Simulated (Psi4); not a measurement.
# TPSS/jun-cc-pVTZ (sweep point 8) run of NClO (nitrosyl chloride)

Aim: the vertical singlet–triplet gap of NClO (nitrosyl chloride) at TPSS/jun-cc-pVTZ (sweep point 8), from 2 runs. 

The results are computed with Psi4 1.11.

**Experimental background.**

Nitrosyl chloride is a bent triatomic molecule in which nitrogen is the central atom, bonded to oxygen and to chlorine. The properties below refer to the gas and are compiled values from reference works.

The Cl–N–O angle is 113.3° in the r0 structure, which is an effective geometry for the ground vibrational level [6]. The rotational constants of that level are A0 = 2.849 cm⁻¹, B0 = 0.191 cm⁻¹ and C0 = 0.179 cm⁻¹ [6]. Since B0 and C0 differ by only 0.012 cm⁻¹ while A0 is some fifteen times larger, the molecule is a near-prolate asymmetric top. Its total dipole moment is 1.9 D [5], and its first ionisation energy is 10.87 ± 0.01 eV [4].

The enthalpy of formation of the gas from the elements is 51.71 kJ/mol at 298.15 K [1]; a second work lists the standard value as 51.7 kJ/mol [3]. For the ideal gas at 0 K it is 12.83 ± 0.2 kcal/mol [2], or about 54 kJ/mol. The difference of about 2 kJ/mol between the two temperatures is in line with the heat contents involved, as the elements together take up slightly more heat on warming than the compound does. Zero-point motion makes the 0 K enthalpy higher, by roughly 0.7 kcal/mol, than the static energy difference between the molecule and its elements.

Sources

[1] a printed reference work, on standard thermodynamic data of inorganic substances
[2] a printed reference work, on enthalpies of formation of small gas molecules
[3] a printed reference work, on standard thermodynamic properties of inorganic substances
[4] a printed reference work, on gas-phase ionization energies and ion thermochemistry of chlorine compounds
[5] a printed reference work, on dielectric and surface properties of inorganic substances
[6] a printed reference work, on rotational constants and geometry of small molecules

This is context; the session makes no direct comparison.

## 1. The structure to begin with

NClO: 3 atoms, total charge 0, spin state singlet. As SMILES, `O=NCl`. The coordinates come from a PBE0-D4/def2-TZVP relaxation.

Bond lengths: O1–N2 1.127 Å, N2–Cl3 1.944 Å. Angles: O1–N2–Cl3 113.9°.

## 2. A single-point energy at TPSS/jun-cc-pVTZ (sweep point 8)

Contents of job.inp:

```
memory 1.6 GB

molecule geom {
  0 1
  O      1.88987730    -0.63935104     0.97109246
  N      0.09836024    -1.13298530    -0.06772778
  Cl    -1.98823755     1.77237413    -0.90336468
  units au
  symmetry c1
}

set reference rks
set puream true
set scf_type pk
set dft_radial_points 99
set dft_spherical_points 590

energy('tpss/jun-cc-pVTZ')
```

Run with:

```
psi4 -i job.inp -o job.out -n 1
```

job.out:

```text
[...]
  Running in c1 symmetry.
[...]
  Nuclear repulsion =   86.249462504847045
[...]
  Multiplicity = 1
[...]
  Nalpha       = 16
  Nbeta        = 16
[...]
    Number of basis functions: 121
[...]
   @RKS iter   1:  -590.16142277105382   -2.26646e-01   3.27309e-03 ADIIS/DIIS
[...]
   @RKS iter   8:  -590.21392510604551   -7.15097e-07   9.41102e-07 DIIS
[...]
    Orbital Energies [Eh]
    ---------------------
    Doubly Occupied:
       1A   -101.022995     2A    -19.053644     3A    -14.319127
       4A     -9.247888     5A     -7.027250     6A     -7.020667
       7A     -7.018012     8A     -1.235597     9A     -0.776227
      10A     -0.651338    11A     -0.523851    12A     -0.522506
      13A     -0.492219    14A     -0.295147    15A     -0.284653
      16A     -0.272804
[...]
  @RKS Final Energy:  -590.21392510604551
   => Energetics <=
    Nuclear Repulsion Energy =             86.2494625048470454
    One-Electron Energy =                -983.6522825448514595
    Two-Electron Energy =                 350.8160834270251485
    DFT Exchange-Correlation Energy =     -43.6271884930663774
    Empirical Dispersion Energy =           0.0000000000000000
    VV10 Nonlocal Energy =                  0.0000000000000000
    Total Energy =                       -590.2139251060455081
[...]
 Multipole Moments:
 ------------------------------------------------------------------------------------
     Multipole            Electronic (a.u.)      Nuclear  (a.u.)        Total (a.u.)
 ------------------------------------------------------------------------------------
 L = 1.  Multiply by 2.5417464519 to convert [e a0] to [Debye]
 Dipole X            :         -0.2142375            0.7519124            0.5376750
 Dipole Y            :          0.1655399           -0.5940577           -0.4285178
 Dipole Z            :          0.0000000           -0.0000000            0.0000000
 Magnitude           :                                                    0.6875477
[...]
```

Wall time 35 s (1 thread of Intel Xeon at 2.70GHz, shared host); peak memory 0.93 GiB.

## 3. The triplet

Contents of job.in:

```
memory 1.6 GB

molecule system {
  0 3
  O      1.88987730    -0.63935104     0.97109246
  N      0.09836024    -1.13298530    -0.06772778
  Cl    -1.98823755     1.77237413    -0.90336468
  units bohr
  symmetry c1
}

set {
  reference uks
  puream true
  scf_type pk
  dft_radial_points 99
  dft_spherical_points 590
  maxiter 100
}

e_tot = energy("tpss/jun-cc-pVTZ")
print_variables()
```

Run with:

```
psi4 -i job.in -o job.out -n 1
```

job.out:

```text
[...]
  Running in c1 symmetry.
[...]
  Nuclear repulsion =   86.249462504847045
[...]
  Multiplicity = 3
[...]
  Nalpha       = 17
  Nbeta        = 15
[...]
    Number of basis functions: 121
[...]
   @UKS iter   1:  -590.01397681003994   -7.92005e-02   4.35121e-03 ADIIS/DIIS
[...]
   @UKS iter  11:  -590.13251396532064   -1.71224e-08   5.47171e-07 DIIS
[...]
   @S^2 Observed:                2.007737665E+00
[...]
    Orbital Energies [Eh]
    ---------------------
    Alpha Occupied:
       1A   -101.071536     2A    -19.024930     3A    -14.261189
       4A     -9.293671     5A     -7.081998     6A     -7.062393
       7A     -7.062050     8A     -1.207583     9A     -0.811274
      10A     -0.650007    11A     -0.523260    12A     -0.509648
      13A     -0.485738    14A     -0.320982    15A     -0.314536
      16A     -0.310106    17A     -0.179562
    Alpha Virtual:
      18A     -0.112157    19A      0.018189    20A      0.032776
      21A      0.046528    22A      0.052465    23A      0.080426
      24A      0.087143    25A      0.088501    26A      0.120600
[...]
  @UKS Final Energy:  -590.13251396532064
   => Energetics <=
    Nuclear Repulsion Energy =             86.2494625048470454
    One-Electron Energy =                -983.4562451585698000
    Two-Electron Energy =                 350.7470043889458680
    DFT Exchange-Correlation Energy =     -43.6727357005439103
    Empirical Dispersion Energy =           0.0000000000000000
    VV10 Nonlocal Energy =                  0.0000000000000000
    Total Energy =                       -590.1325139653206406
[...]
 Multipole Moments:
 ------------------------------------------------------------------------------------
     Multipole            Electronic (a.u.)      Nuclear  (a.u.)        Total (a.u.)
 ------------------------------------------------------------------------------------
 L = 1.  Multiply by 2.5417464519 to convert [e a0] to [Debye]
 Dipole X            :         -0.6963411            0.7519124            0.0555713
 Dipole Y            :          0.5418795           -0.5940577           -0.0521782
 Dipole Z            :         -0.0000000           -0.0000000           -0.0000000
 Magnitude           :                                                    0.0762282
[...]
```

Run time: 57 s. Hardware: 1 thread of Intel Xeon at 2.70GHz, shared host; peak memory 0.94 GiB.

## 4. What came out

Level: TPSS/jun-cc-pVTZ (sweep point 8).

| quantity | value |
| --- | --- |
| singlet: total energy | -590.21393 Eh |
| singlet: dipole moment | 1.75 D |
| singlet: HOMO energy | -7.42 eV |
| singlet: LUMO energy | -4.73 eV |
| singlet: HOMO–LUMO gap | 2.70 eV |
| triplet: total energy | -590.13251 Eh |
| triplet: dipole moment | 0.19 D |
| triplet: HOMO energy (highest over α and β) | -4.89 eV |
| triplet: ⟨S²⟩ | 2.008 |
| vertical energy of the triplet above the singlet | 2.215 eV |

What this shows: At this shape the triplet lies 2.22 eV (51 kcal/mol) above the singlet.
